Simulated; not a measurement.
**128-atom supercell of zincblende InAs**

Aim: the perfect cell at several levels of theory (PBEsol, HSE06 and r²SCAN), as the reference that defects and stacks are counted from.

Program: an electronic-structure code, PAW, plane waves. These are calculated values, not measurements.

## 1. Starting point

128 atoms (64 In, 64 As); a = 17.218 Å, b = 17.218 Å, c = 17.218 Å, α = 60.00°, β = 60.00°, γ = 60.00°.

Plan of the steps: (2) PBEsol cell relaxation at the single k point (½, ½, ½), on 1 × NVIDIA GB300 Max-Q with 8 threads of Arm Neoverse-V2; (3) HSE06 single point at the Γ point alone, on 1 × NVIDIA GB300 Max-Q with 8 threads of Arm Neoverse-V2; (4) r²SCAN single point at the Γ point alone, on 1 × NVIDIA GB300 Max-Q with 8 threads of Arm Neoverse-V2.

## 2. Relaxing cell and atoms with PBEsol

File in.yaml:

```yaml
crystal:
  lattice:
    - [0.000000, 12.174675, 12.174675]
    - [12.174675, 0.000000, 12.174675]
    - [12.174675, 12.174675, 0.000000]
  atoms:
    - { symbol: In, position: [0.000000, 0.000000, 0.000000] }
    - { symbol: In, position: [0.500000, 0.000000, 0.000000] }
    - { symbol: In, position: [0.000000, 0.500000, 0.000000] }
    - { symbol: In, position: [0.000000, 0.000000, 0.500000] }
    - { symbol: In, position: [0.250000, 0.250000, 0.250000] }
    - { symbol: In, position: [0.500000, 0.500000, 0.000000] }
    - { symbol: In, position: [0.500000, 0.000000, 0.500000] }
    - { symbol: In, position: [0.750000, 0.250000, 0.250000] }
    - { symbol: In, position: [0.000000, 0.500000, 0.500000] }
    - { symbol: In, position: [0.250000, 0.750000, 0.250000] }
    - { symbol: In, position: [0.250000, 0.250000, 0.750000] }
    - { symbol: In, position: [0.500000, 0.500000, 0.500000] }
    - { symbol: In, position: [0.750000, 0.750000, 0.250000] }
    - { symbol: In, position: [0.750000, 0.250000, 0.750000] }
    - { symbol: In, position: [0.250000, 0.750000, 0.750000] }
    - { symbol: In, position: [0.750000, 0.750000, 0.750000] }
    - { symbol: In, position: [0.000000, 0.000000, 0.250000] }
    - { symbol: In, position: [0.250000, 0.250000, 0.000000] }
    - { symbol: In, position: [0.500000, 0.000000, 0.250000] }
    - { symbol: In, position: [0.750000, 0.250000, 0.000000] }
    - { symbol: In, position: [0.000000, 0.500000, 0.250000] }
    - { symbol: In, position: [0.250000, 0.750000, 0.000000] }
    - { symbol: In, position: [0.000000, 0.000000, 0.750000] }
    - { symbol: In, position: [0.250000, 0.250000, 0.500000] }
    - { symbol: In, position: [0.500000, 0.500000, 0.250000] }
    - { symbol: In, position: [0.750000, 0.750000, 0.000000] }
    - { symbol: In, position: [0.500000, 0.000000, 0.750000] }
    - { symbol: In, position: [0.750000, 0.250000, 0.500000] }
    - { symbol: In, position: [0.000000, 0.500000, 0.750000] }
    - { symbol: In, position: [0.250000, 0.750000, 0.500000] }
    - { symbol: In, position: [0.500000, 0.500000, 0.750000] }
    - { symbol: In, position: [0.750000, 0.750000, 0.500000] }
    - { symbol: In, position: [0.000000, 0.250000, 0.000000] }
    - { symbol: In, position: [0.250000, 0.000000, 0.250000] }
    - { symbol: In, position: [0.500000, 0.250000, 0.000000] }
    - { symbol: In, position: [0.750000, 0.000000, 0.250000] }
    - { symbol: In, position: [0.000000, 0.750000, 0.000000] }
    - { symbol: In, position: [0.000000, 0.250000, 0.500000] }
    - { symbol: In, position: [0.250000, 0.500000, 0.250000] }
    - { symbol: In, position: [0.500000, 0.750000, 0.000000] }
    - { symbol: In, position: [0.250000, 0.000000, 0.750000] }
    - { symbol: In, position: [0.500000, 0.250000, 0.500000] }
    - { symbol: In, position: [0.750000, 0.500000, 0.250000] }
    - { symbol: In, position: [0.750000, 0.000000, 0.750000] }
    - { symbol: In, position: [0.000000, 0.750000, 0.500000] }
    - { symbol: In, position: [0.250000, 0.500000, 0.750000] }
    - { symbol: In, position: [0.500000, 0.750000, 0.500000] }
    - { symbol: In, position: [0.750000, 0.500000, 0.750000] }
    - { symbol: In, position: [0.250000, 0.000000, 0.000000] }
    - { symbol: In, position: [0.750000, 0.000000, 0.000000] }
    - { symbol: In, position: [0.000000, 0.250000, 0.250000] }
    - { symbol: In, position: [0.250000, 0.500000, 0.000000] }
    - { symbol: In, position: [0.250000, 0.000000, 0.500000] }
    - { symbol: In, position: [0.500000, 0.250000, 0.250000] }
    - { symbol: In, position: [0.750000, 0.500000, 0.000000] }
    - { symbol: In, position: [0.750000, 0.000000, 0.500000] }
    - { symbol: In, position: [0.000000, 0.750000, 0.250000] }
    - { symbol: In, position: [0.000000, 0.250000, 0.750000] }
    - { symbol: In, position: [0.250000, 0.500000, 0.500000] }
    - { symbol: In, position: [0.500000, 0.750000, 0.250000] }
    - { symbol: In, position: [0.500000, 0.250000, 0.750000] }
    - { symbol: In, position: [0.750000, 0.500000, 0.500000] }
    - { symbol: In, position: [0.000000, 0.750000, 0.750000] }
    - { symbol: In, position: [0.500000, 0.750000, 0.750000] }
    - { symbol: As, position: [0.062500, 0.062500, 0.062500] }
    - { symbol: As, position: [0.562500, 0.062500, 0.062500] }
    - { symbol: As, position: [0.062500, 0.562500, 0.062500] }
    - { symbol: As, position: [0.062500, 0.062500, 0.562500] }
    - { symbol: As, position: [0.312500, 0.312500, 0.312500] }
    - { symbol: As, position: [0.562500, 0.562500, 0.062500] }
    - { symbol: As, position: [0.562500, 0.062500, 0.562500] }
    - { symbol: As, position: [0.812500, 0.312500, 0.312500] }
    - { symbol: As, position: [0.062500, 0.562500, 0.562500] }
    - { symbol: As, position: [0.312500, 0.812500, 0.312500] }
    - { symbol: As, position: [0.312500, 0.312500, 0.812500] }
    - { symbol: As, position: [0.562500, 0.562500, 0.562500] }
    - { symbol: As, position: [0.812500, 0.812500, 0.312500] }
    - { symbol: As, position: [0.812500, 0.312500, 0.812500] }
    - { symbol: As, position: [0.312500, 0.812500, 0.812500] }
    - { symbol: As, position: [0.812500, 0.812500, 0.812500] }
    - { symbol: As, position: [0.062500, 0.062500, 0.312500] }
    - { symbol: As, position: [0.312500, 0.312500, 0.062500] }
    - { symbol: As, position: [0.562500, 0.062500, 0.312500] }
    - { symbol: As, position: [0.812500, 0.312500, 0.062500] }
    - { symbol: As, position: [0.062500, 0.562500, 0.312500] }
    - { symbol: As, position: [0.312500, 0.812500, 0.062500] }
    - { symbol: As, position: [0.062500, 0.062500, 0.812500] }
    - { symbol: As, position: [0.312500, 0.312500, 0.562500] }
    - { symbol: As, position: [0.562500, 0.562500, 0.312500] }
    - { symbol: As, position: [0.812500, 0.812500, 0.062500] }
    - { symbol: As, position: [0.562500, 0.062500, 0.812500] }
    - { symbol: As, position: [0.812500, 0.312500, 0.562500] }
    - { symbol: As, position: [0.062500, 0.562500, 0.812500] }
    - { symbol: As, position: [0.312500, 0.812500, 0.562500] }
    - { symbol: As, position: [0.562500, 0.562500, 0.812500] }
    - { symbol: As, position: [0.812500, 0.812500, 0.562500] }
    - { symbol: As, position: [0.062500, 0.312500, 0.062500] }
    - { symbol: As, position: [0.312500, 0.062500, 0.312500] }
    - { symbol: As, position: [0.562500, 0.312500, 0.062500] }
    - { symbol: As, position: [0.812500, 0.062500, 0.312500] }
    - { symbol: As, position: [0.062500, 0.812500, 0.062500] }
    - { symbol: As, position: [0.062500, 0.312500, 0.562500] }
    - { symbol: As, position: [0.312500, 0.562500, 0.312500] }
    - { symbol: As, position: [0.562500, 0.812500, 0.062500] }
    - { symbol: As, position: [0.312500, 0.062500, 0.812500] }
    - { symbol: As, position: [0.562500, 0.312500, 0.562500] }
    - { symbol: As, position: [0.812500, 0.562500, 0.312500] }
    - { symbol: As, position: [0.812500, 0.062500, 0.812500] }
    - { symbol: As, position: [0.062500, 0.812500, 0.562500] }
    - { symbol: As, position: [0.312500, 0.562500, 0.812500] }
    - { symbol: As, position: [0.562500, 0.812500, 0.562500] }
    - { symbol: As, position: [0.812500, 0.562500, 0.812500] }
    - { symbol: As, position: [0.312500, 0.062500, 0.062500] }
    - { symbol: As, position: [0.812500, 0.062500, 0.062500] }
    - { symbol: As, position: [0.062500, 0.312500, 0.312500] }
    - { symbol: As, position: [0.312500, 0.562500, 0.062500] }
    - { symbol: As, position: [0.312500, 0.062500, 0.562500] }
    - { symbol: As, position: [0.562500, 0.312500, 0.312500] }
    - { symbol: As, position: [0.812500, 0.562500, 0.062500] }
    - { symbol: As, position: [0.812500, 0.062500, 0.562500] }
    - { symbol: As, position: [0.062500, 0.812500, 0.312500] }
    - { symbol: As, position: [0.062500, 0.312500, 0.812500] }
    - { symbol: As, position: [0.312500, 0.562500, 0.562500] }
    - { symbol: As, position: [0.562500, 0.812500, 0.312500] }
    - { symbol: As, position: [0.562500, 0.312500, 0.812500] }
    - { symbol: As, position: [0.812500, 0.562500, 0.562500] }
    - { symbol: As, position: [0.062500, 0.812500, 0.812500] }
    - { symbol: As, position: [0.562500, 0.812500, 0.812500] }
kpoints:
  mp_grid: { grid: [1, 1, 1], shift: [0.5, 0.5, 0.5] }
hamiltonian:
  xc: pbesol
scf:
  occupations: { method: fermi_dirac, width: 0.01 }
relax:
  f_tol: 0.03
  max_steps: 80
  escape_saddle: false
  adjacent_minimum: "off"
  cell: { fix: [shape] }
output:
  forces: true
  eigenvalues: true
  populations: true
```

Started as:

```
$ dft run in.yaml --threads 8 --pin off --max-ram 118750MiB --runs-dir r --events-out ev --progress --plain --backend cuda --devices 0,
```

After this run come: HSE06 on the final geometry; r²SCAN single point.

Q: Predict the outcome of this session. Wanted: for each run, top filled to lowest empty; energy; pressure.

**Answer**, as computed:

| level | time | k points | top filled to lowest empty (eV) | energy (eV/atom) | pressure (GPa) |
| --- | --- | --- | --- | --- | --- |
| PBEsol, relaxation | 8.7 s (GPU) | (½, ½, ½) | 1.10 | -5169.4124 | -0.03 |
| HSE06 | 6.7 min (GPU) | Γ | 0.47 | -5229.7725 | - |
| r²SCAN | 20 s (GPU) | Γ | 0.13 | -5238.5255 | - |

| quantity | value |
| --- | --- |
| relaxation | 2 recorded steps, 0.00 eV gained |
| largest shift | 0.00 Å |
| relaxed cell | a = 17.218 Å, b = 17.218 Å, c = 17.218 Å, α = 60.00°, β = 60.00°, γ = 60.00° |

**Reading.** The atoms kept their fractional positions, and energy and volume hardly changed. At the same k points, r²SCAN gives a spacing 0.34 eV smaller than the 0.47 eV of HSE06. Rows on different k points differ by sampling as well as by level. Against the measured gap of In64As64, 0.418 eV (direct; 4.2 K; a printed reference work, data compilation), the HSE06 0.47 eV is off by +11.4 %. Other levels miss it by -69 % (r²SCAN). The calculated gaps hold no lattice vibrations or excitons. The price of HSE06 is about 20 times the time of r²SCAN here. No spin–orbit coupling is included; with elements this heavy it would shift the edges. With one k point the spacing samples only the states that fold onto it, so it can exceed the gap over the zone.

**Sources of the measured values.**

From a printed reference work, data compilation, for a bulk crystal of In64As64 at 4.2 K: band gap 0.418 eV (direct).
